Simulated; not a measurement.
# Tc (hcp): from the first guess to the electronic structure, part 3 of 3

What volume does Tc (hcp) take, and is it a metal or an insulator at this level? The pressure is brought towards zero step by step, and the electronic structure follows. The run doesn't test whether this is the element's stable form.

unnamed code; DFT HSE06, scalar-relativistic, plane waves, PAW (the target; the first runs use scalar-relativistic PBE).

## 7. A single point with the electronic structure

input.yaml reads:

```yaml
crystal:
  lattice:
    - [2.7149567212, 0.0, 0.0]
    - [-1.3574783606, 2.3512214907, 0.0]
    - [0.0, 0.0, 4.3547779196]
  atoms:
    - { symbol: Tc, position: [0.3333333333, 0.6666666667, 0.75] }
    - { symbol: Tc, position: [0.6666666667, 0.3333333333, 0.25] }
basis:
  ecutwfc: 600
  ecutrho_ratio: 5
kpoints:
  mp_grid: { grid: [8, 8, 6] }
  band_path:
    path:
      - [[0.0, 0.0, 0.0], [0.5, 0.0, 0.0], [0.33333333, 0.33333333, 0.0], [0.0, 0.0, 0.0], [0.0, 0.0, 0.5], [0.5, 0.0, 0.5], [0.33333333, 0.33333333, 0.5], [0.0, 0.0, 0.5]]
      - [[0.5, 0.0, 0.5], [0.5, 0.0, 0.0]]
      - [[0.33333333, 0.33333333, 0.5], [0.33333333, 0.33333333, 0.0]]
    npoints: 4
hamiltonian:
  xc: hse06
scf:
  occupations: { method: gaussian, width: 0.05 }
output:
  forces: true
  stress: true
  eigenvalues: true
  populations: true
  dos: { projected: true, de: 0.02 }
  bader: false
```

The program printed:

```text
Warning: output.stress: scf.convergence.dr2_threshold = 1e-7 eV (the SCF's general default) is looser than the 2e-10 eV advised for a printed stress (1e-10 eV for each atom of the cell: 2). What an SCF threshold leaves in a stress goes as its square root, and in the free energy as the threshold itself, and one threshold admits the most on a small cell: of the crystals measured, under no hybrid functional and no lock of the moments, on runs that ended without the residual-converged pass, on stresses that held no estimate of that error, the worst erred by over 100 MPa in a component at 1e-7 eV an atom and by under 5 at 1e-10. Set scf.convergence.dr2_threshold to 2e-10 eV or tighter. The threshold is an SCF's pass mark: one that does not reach it within its budget of iterations ends unconverged, or closes short of it on a stop that the run arms, and scf.convergence.dr2_threshold's page says what that costs each kind of run
Warning: output.stress: scf.exx.energy_threshold = 1e-6 eV is looser than the 2e-8 eV advised for a stress under a hybrid functional (1e-8 eV for each atom of the cell: 2). Every SCF of the exchange loop can meet its threshold on dr2 while the loop round them stops early: no threshold on dr2 bounds what that leaves in the stress. Set scf.exx.energy_threshold to 2e-8 eV or tighter. The threshold is the loop's pass mark: a loop that does not reach it within its budget of cycles ends unconverged, and scf.exx.energy_threshold's page has the law
Warning: RAYON_NUM_THREADS=4 ignored (pool sized by the plan → 4); use --threads N
Engine: dft, aarch64-unknown-linux-gnu
Pseudopotentials: kind: paw
Pseudopotential: Tc, paw, valence charge 15, recommended cutoff 500 eV (normal), Tc.paw
Functional definition: HSE06
  parameter a = 0.25
  parameter omega = 0.11/bohr
  exchange = pbe_x - a*pbe_x_sr(omega) + a*exact_x_sr(omega)
  correlation = pbe_c
Crystal: 2 atoms, lattice volume = 27.799 Å³
Basis set: ecut = 600 eV, 941 PW (Γ), exchange–correlation on 50×50×80 points (8 copies of the dense FFT grid, shifted against one another)
Bands: 19, of which v1, the nominal top of the filled ones, is band 15 counted from 1 (14 counted from 0)
Symmetry: 24 space group operations
Space group: P63/mmc (ITA 194), of the structure as read, at distance tolerance 3.0e-5 Å
k-points: 40 of 384
Non-local potential: Tc, projectors of the file, l = 0: 3, l = 1: 3, l = 2: 2, l = 3: 2
PAW form: soft (Blöchl's): semilocal exchange-correlation on the pseudo side does not see the compensation charge
PAW frozen core: Tc, regenerated for the run's functional, and the local potential with it (the file was generated under x = pbe(κ = 0.804, μ = 0.2195149727645171), c = pbe(β = 0.06672455060314922))
PAW one-centre angular grid: Tc, 590 points (default); XC on 64 Gauss nodes
Initial density: superposition of atomic densities (chi_scale 0.1, normalization cell)
Initial wavefunctions: pseudopotential atomic-orbital guess
Functional: x = pbe(κ = 0.804, μ = 0.2195149727645171), c = pbe(β = 0.06672455060314922), warm-up for x = pbe(κ = 0.804, μ = 0.2195149727645171) + 0.25 (exact − pbe) at short range (hse, ω = 0.20786987370883472 Å⁻¹), c = pbe(β = 0.06672455060314922); HSE06 as pw.x's `hse` composes it (authors' and Libxc's form: `xc: wpbeh`)
SCF iter   1: F=—  HF=-10796.346486 eV  |F-HF|=—  |Δ(HF+E_count)|=         —  Δρ=5.69e-2  dr2=8.56e-1  ethr=1.00e-1  ⟨swp⟩=3.6  Hψ=1974  notcnv=0
preconditioner: auto → none  [insulator: Δε(μ)=0.054 eV  Ē_g=5.445 eV  σ=0.050 eV  W_gap=0.55  n_scr=8 (ndim 8)  ℏωp=26.4 eV  f_vac=0.000  D(μ)=1.48/eV (n_scr^D=22)]
iter 2 solved again at ethr=6.65e-5 eV; its pass at ethr=2.85e-3 eV (dr2=1.99e-2 eV) is discarded
SCF iter   2: F=—  HF=-10796.059932 eV  |F-HF|=—  |Δ(HF+E_count)|=   2.87e-1  Δρ=1.18e-2  dr2=1.99e-2  ethr=6.65e-5  ⟨swp⟩=2.4  Hψ=3497  notcnv=0
SCF iter   3: F=—  HF=-10796.057297 eV  |F-HF|=—  |Δ(HF+E_count)|=   2.64e-3  Δρ=4.64e-3  dr2=2.03e-3  ethr=6.64e-5  ⟨swp⟩=2.9  Hψ=1569  notcnv=0
SCF iter   4: F=—  HF=-10796.057374 eV  |F-HF|=—  |Δ(HF+E_count)|=   7.72e-5  Δρ=2.57e-4  dr2=6.25e-6  ethr=6.76e-6  ⟨swp⟩=2.3  Hψ=1397  notcnv=0
SCF iter   5: F=—  HF=-10796.057381 eV  |F-HF|=—  |Δ(HF+E_count)|=   7.05e-6  Δρ=1.11e-4  dr2=1.80e-6  ethr=2.08e-8  ⟨swp⟩=4.5  Hψ=2161  notcnv=0
SCF iter   6: F=—  HF=-10796.057380 eV  |F-HF|=—  |Δ(HF+E_count)|=   6.29e-7  Δρ=1.81e-5  dr2=2.80e-8  ethr=5.98e-9  ⟨swp⟩=3.0  Hψ=1639  notcnv=0
SCF iter   7: F=—  HF=-10796.057380 eV  |F-HF|=—  |Δ(HF+E_count)|=   3.11e-9  Δρ=3.29e-6  dr2=2.78e-9  ethr=9.33e-11  ⟨swp⟩=4.0  Hψ=1736  notcnv=0
SCF iter   8: F=-10796.057380 eV  HF=-10796.057380 eV  |F-HF|=5.46e-11  |Δ(HF+E_count)|=  8.99e-10  Δρ=6.02e-7  dr2=8.37e-11  ethr=9.27e-12  ⟨swp⟩=3.0  Hψ=1640  notcnv=0
SCF 1 converged in 8 iterations: F = -10796.057380 eV  dr2 = 8.37e-11
Initial density: handed on by an earlier stage of this run
Initial wavefunctions: those handed on with the density
Functional: x = pbe(κ = 0.804, μ = 0.2195149727645171) + 0.25 (exact − pbe) at short range (hse, ω = 0.20786987370883472 Å⁻¹), c = pbe(β = 0.06672455060314922); HSE06 as pw.x's `hse` composes it (authors' and Libxc's form: `xc: wpbeh`)
Exchange kernel: α = 0.2500, screened, ω = 0.2079 Å⁻¹, Wigner–Seitz truncation, v(0) = 1046.3311 eV·Å³, q-mesh 8×8×6, nearest image of the exchange supercell L = 21.72 Å, pair-density grid 15×15×24, without the augmentation charges, whose exchange is taken in its separable form by FFT convolution over the k-point mesh (sized by the pseudopotential files, 20×20×36 at the most), smooth part of the exact exchange by density-matrix convolution
Frozen-core exchange: fock
iter 1 solved again at ethr=1.45e-4 eV; its pass at ethr=1.00e-1 eV (dr2=4.35e-2 eV) is discarded
SCF iter   1: F=—  HF=-10799.260166 eV  |F-HF|=—  |Δ(HF+E_count)|=         —  Δρ=1.32e-2  dr2=5.08e-2  ethr=1.45e-4  ⟨swp⟩=3.1  Hψ=3179  notcnv=0
preconditioner: auto → none  [insulator: Δε(μ)=0.136 eV  Ē_g=6.203 eV  σ=0.050 eV  W_gap=0.84  n_scr=8 (ndim 8)  ℏωp=26.4 eV  f_vac=0.000  D(μ)=0.54/eV (n_scr^D=2)]
SCF iter   2: F=—  HF=-10799.239114 eV  |F-HF|=—  |Δ(HF+E_count)|=   2.11e-2  Δρ=1.05e-3  dr2=5.83e-4  ethr=1.45e-4  ⟨swp⟩=3.0  Hψ=2019  notcnv=0
SCF iter   3: F=—  HF=-10799.243660 eV  |F-HF|=—  |Δ(HF+E_count)|=   4.55e-3  Δρ=1.64e-3  dr2=6.42e-4  ethr=2.61e-7  ⟨swp⟩=4.5  Hψ=2058  notcnv=0
SCF iter   4: F=—  HF=-10799.243402 eV  |F-HF|=—  |Δ(HF+E_count)|=   2.57e-4  Δρ=4.86e-4  dr2=4.60e-5  ethr=2.61e-7  ⟨swp⟩=3.4  Hψ=1987  notcnv=0
SCF iter   5: F=—  HF=-10799.243583 eV  |F-HF|=—  |Δ(HF+E_count)|=   1.81e-4  Δρ=2.85e-4  dr2=2.19e-5  ethr=6.23e-8  ⟨swp⟩=4.1  Hψ=1805  notcnv=0
SCF iter   6: F=-10799.243575 eV  HF=-10799.243575 eV  |F-HF|=6.53e-9  |Δ(HF+E_count)|=   8.41e-6  Δρ=9.35e-6  dr2=1.79e-6  ethr=6.23e-8  ⟨swp⟩=3.0  Hψ=1640  notcnv=0
SCF 2 stopped early in 6 iterations: F = -10799.243575 eV  dr2 = 1.79e-6
hybrid outer 1: dexx = +5.380e-3 eV, tail = 7.53e-6 eV
Exchange kernel: α = 0.2500, screened, ω = 0.2079 Å⁻¹, Wigner–Seitz truncation, v(0) = 1046.3311 eV·Å³, q-mesh 8×8×6, nearest image of the exchange supercell L = 21.72 Å, pair-density grid 15×15×24, without the augmentation charges, whose exchange is taken in its separable form by FFT convolution over the k-point mesh (sized by the pseudopotential files, 20×20×36 at the most), smooth part of the exact exchange by density-matrix convolution
Frozen-core exchange: fock
SCF iter   1: F=—  HF=-10799.243550 eV  |F-HF|=—  |Δ(HF+E_count)|=         —  Δρ=4.04e-5  dr2=5.09e-7  ethr=1.26e-7  ⟨swp⟩=4.1  Hψ=1832  notcnv=0
preconditioner: auto → none  [insulator: Δε(μ)=0.154 eV  Ē_g=6.150 eV  σ=0.050 eV  W_gap=0.78  n_scr=8 (ndim 8)  ℏωp=26.4 eV  f_vac=0.000  D(μ)=0.49/eV (n_scr^D=2)]
SCF iter   2: F=—  HF=-10799.243551 eV  |F-HF|=—  |Δ(HF+E_count)|=   1.09e-6  Δρ=1.66e-5  dr2=8.32e-8  ethr=1.02e-9  ⟨swp⟩=3.9  Hψ=1710  notcnv=0
SCF iter   3: F=—  HF=-10799.243551 eV  |F-HF|=—  |Δ(HF+E_count)|=   2.51e-8  Δρ=3.58e-6  dr2=2.03e-8  ethr=2.00e-10  ⟨swp⟩=3.0  Hψ=1646  notcnv=0
SCF iter   4: F=-10799.243551 eV  HF=-10799.243551 eV  |F-HF|=3.57e-10  |Δ(HF+E_count)|=   1.34e-7  Δρ=2.57e-6  dr2=5.77e-9  ethr=2.52e-12  ⟨swp⟩=4.6  Hψ=2309  notcnv=0
SCF 3 converged in 4 iterations: F = -10799.243551 eV  dr2 = 5.77e-9
  Residual-converged pass: ⟨swp⟩=2.0  Hψ=1097  notcnv=0  max |occ|·‖R‖ = 2.4e-6 eV (tolerance 2.4e-6 eV)  dr2=5.77e-9  dr2_onsite=5.41e-11  max |Δocc| = 6.5e-13
hybrid outer 2: dexx = +1.932e-6 eV, tail = 1.28e-8 eV, Δε = 1.96e-3 eV (about 8.40e-5 eV left of the loop's levels)
NSCF: frozen V_eff on 39 k-points
hybrid SCF converged: 2 outer / 10 inner (+8 warm-up), last move |dexx| = 1.93e-6 eV, tail = 1.28e-8 eV
Stability not checked: this state was not tested for a lower state beside it, because the functional holds exact exchange (a hybrid, or Hartree-Fock), whose exchange loop this test does not read (fock_operator; see scf.lower_state_search)
Free energy (F): -10799.243551 eV
Frozen-core exchange: fock
Harris-Foulkes:  -10799.243551 eV  (|F-HF|=3.57e-10)
Internal energy: -10799.242942 eV  (E = F + TS)
E sigma→0 (E₀):  -10799.243247 eV
Entropy (-TS):   -0.000610 eV (-0.305 meV/atom)
Fermi energy:    22.845070 eV
--- Per-component energies (eV) ---
  E_band       = -140.430187
  E_kinetic    = 1246.814755
  E_local      = -2302.948162  (includes V_loc(G=0)·N_el)
  E_nonlocal   = 569.057194
  E_hartree    = 618.933975
  E_xc         = -382.152458
  E_vxc        = -467.052841  (∫ρ·V_xc dr)
  E_exx        = -95.606119  (= α·E_x^exact, valence–valence)
  E_paw        = -6560.753260  (= ΣΔE_a)
  E_vpaw       = -232.957281  (= ΣTr[D̂ρ^β])
  E_aug_tail   = -0.000004  (compensation charges beyond the density's cutoff)
  E_ewald      = -3891.674825
  E_core_change = -0.914037  (= ΣΔE_core)
  E_smearing   = -0.000610  (= −TS)
  E_closure    = -0.000000  (closes the sum)
  Σ components = -10799.243551   (vs F -10799.243551, Δ=0.00e0)
--- Forces (eV/Å), atoms counted from 1 ---
  atom   1  Tc    -0.00000000    -0.00000000    -0.00000000
  atom   2  Tc     0.00000000     0.00000000     0.00000000
  max |Σ_I F_I| component: 4.63e-18 eV/Å
--- Stress (GPa, compression-positive) ---
        0.181083       0.000000      -0.000000
        0.000000       0.181083       0.000000
       -0.000000       0.000000      -0.414075
  P = ⅓ Tr σ = -0.0173 GPa (-0.173 kbar)
--- Band table (eV; the first three rows and the last of 40) ---
  k-point 0: bands = ["-48.2432", "-47.9343", "-19.5904", "-18.1870", "-18.1870", "-17.9617", "-17.9617", "-17.9034", "14.4780", "16.3880", "21.0107", "21.0107", "21.0390", "21.7831", "21.7831", "22.7928", "22.7928", "24.6760", "26.0581"]
  k-point 1: bands = ["-48.2230", "-47.9554", "-19.4843", "-18.1722", "-18.1722", "-18.0245", "-17.9771", "-17.9771", "14.8286", "16.5060", "20.8104", "20.8104", "20.8477", "21.5686", "21.5686", "23.3070", "23.3070", "23.7462", "26.0873"]
  k-point 2: bands = ["-48.1674", "-48.0130", "-19.1901", "-18.3487", "-18.1315", "-18.1315", "-18.0189", "-18.0189", "15.7337", "16.7397", "20.4719", "20.6334", "20.6334", "21.1200", "21.1200", "21.9135", "24.3283", "24.3283", "25.9343"]
  k-point 39: bands = ["-47.8913", "-47.8913", "-19.3041", "-19.3041", "-18.8129", "-18.8129", "-18.2038", "-18.2038", "17.8295", "17.8295", "19.1490", "19.1490", "20.7478", "20.7478", "23.0417", "23.0417", "26.2326", "26.2326", "32.4391"]
--- Löwdin populations: 2 sites ---
  site symbol       q [e]
     0     Tc     14.8716
     1     Tc     14.8716
  spilling = 0.008560 (of n_electrons = 30.000000)
```

It took 4.5 min on 4 threads of an Arm CPU, shared host; peak memory 2.4 GiB.

This gives: volume 13.899 Å³/atom, pressure -0.02 GPa, metallic.

Levels next to the Fermi level at the named points, in eV from the Fermi level:

```tsv
point	filled	empty
Γ	-1.06 -0.05 -0.05	1.83
M	-1.38 -1.10 -0.65	
K	-2.32 -2.32 -0.12	
A	-2.10 -2.10 -2.10	
L	-6.32 -4.48 -4.48	0.25 0.25 1.69
H	-2.13 -0.04 -0.04
```

Empty levels over 2.5 eV, where the set of bands solved is no longer complete, are left out.

Bands that cross the Fermi level on the path (counted from 0), with the number of crossings: 12: 3, 13: 3, 14: 3, 15: 7, 16: 3.

The density of states, summed over windows 1 eV wide (Fermi level at zero):

```tsv
from	to	total	Tc 4d	Tc 5s
-7	-6	0.59	0.34	0.23
-6	-5	2.65	2.13	0.47
-5	-4	1.92	1.67	0.20
-4	-3	2.16	1.96	0.14
-3	-2	1.76	1.62	0.10
-2	-1	2.39	2.18	0.13
-1	0	2.32	2.07	0.14
0	1	1.30	1.13	0.09
1	2	1.22	1.12	0.04
```

The projection uses the shells of the potentials' files: it has no valence p orbitals on Tc, so such weight is missing from the shares.

## 8. Summary of results

The summary covers parts 1 to 3. Changes of volume or cell count from the first structure of part 1.

| quantity | value |
| --- | --- |
| space group | P6_3/mmc (No. 194) |
| conventional cell | a = 2.715 Å, b = 2.715 Å, c = 4.355 Å, α = 90.00°, β = 90.00°, γ = 120.00° |
| volume | 13.899 Å³/atom |
| pressure | -0.02 GPa |
| gap | none (metal) |
| states at the Fermi level | about 1 per eV per cell |

In words: Over the 4 runs shown the cell moved from 14.29 to 13.90 Å³/atom, a change of -2.7 %, where the pressure is zero within 0.02 GPa. HSE06 puts the volume about 3 % below the PBE estimate, which also had a coarser mesh. Bands cross the Fermi level, so it is a metal at this level; the largest share of the states at the Fermi level is Tc 4d (92 % of the projected weight). Against the measured lattice constant a of Tc, 2.74 Å (a printed reference work, data compilation), the calculated 2.715 Å is off by -0.9 %. The calculation is for 0 K without zero-point motion. The program warned that the SCF threshold is loose for the stress of this hybrid run. For a metal under a hybrid functional this mesh is coarse.
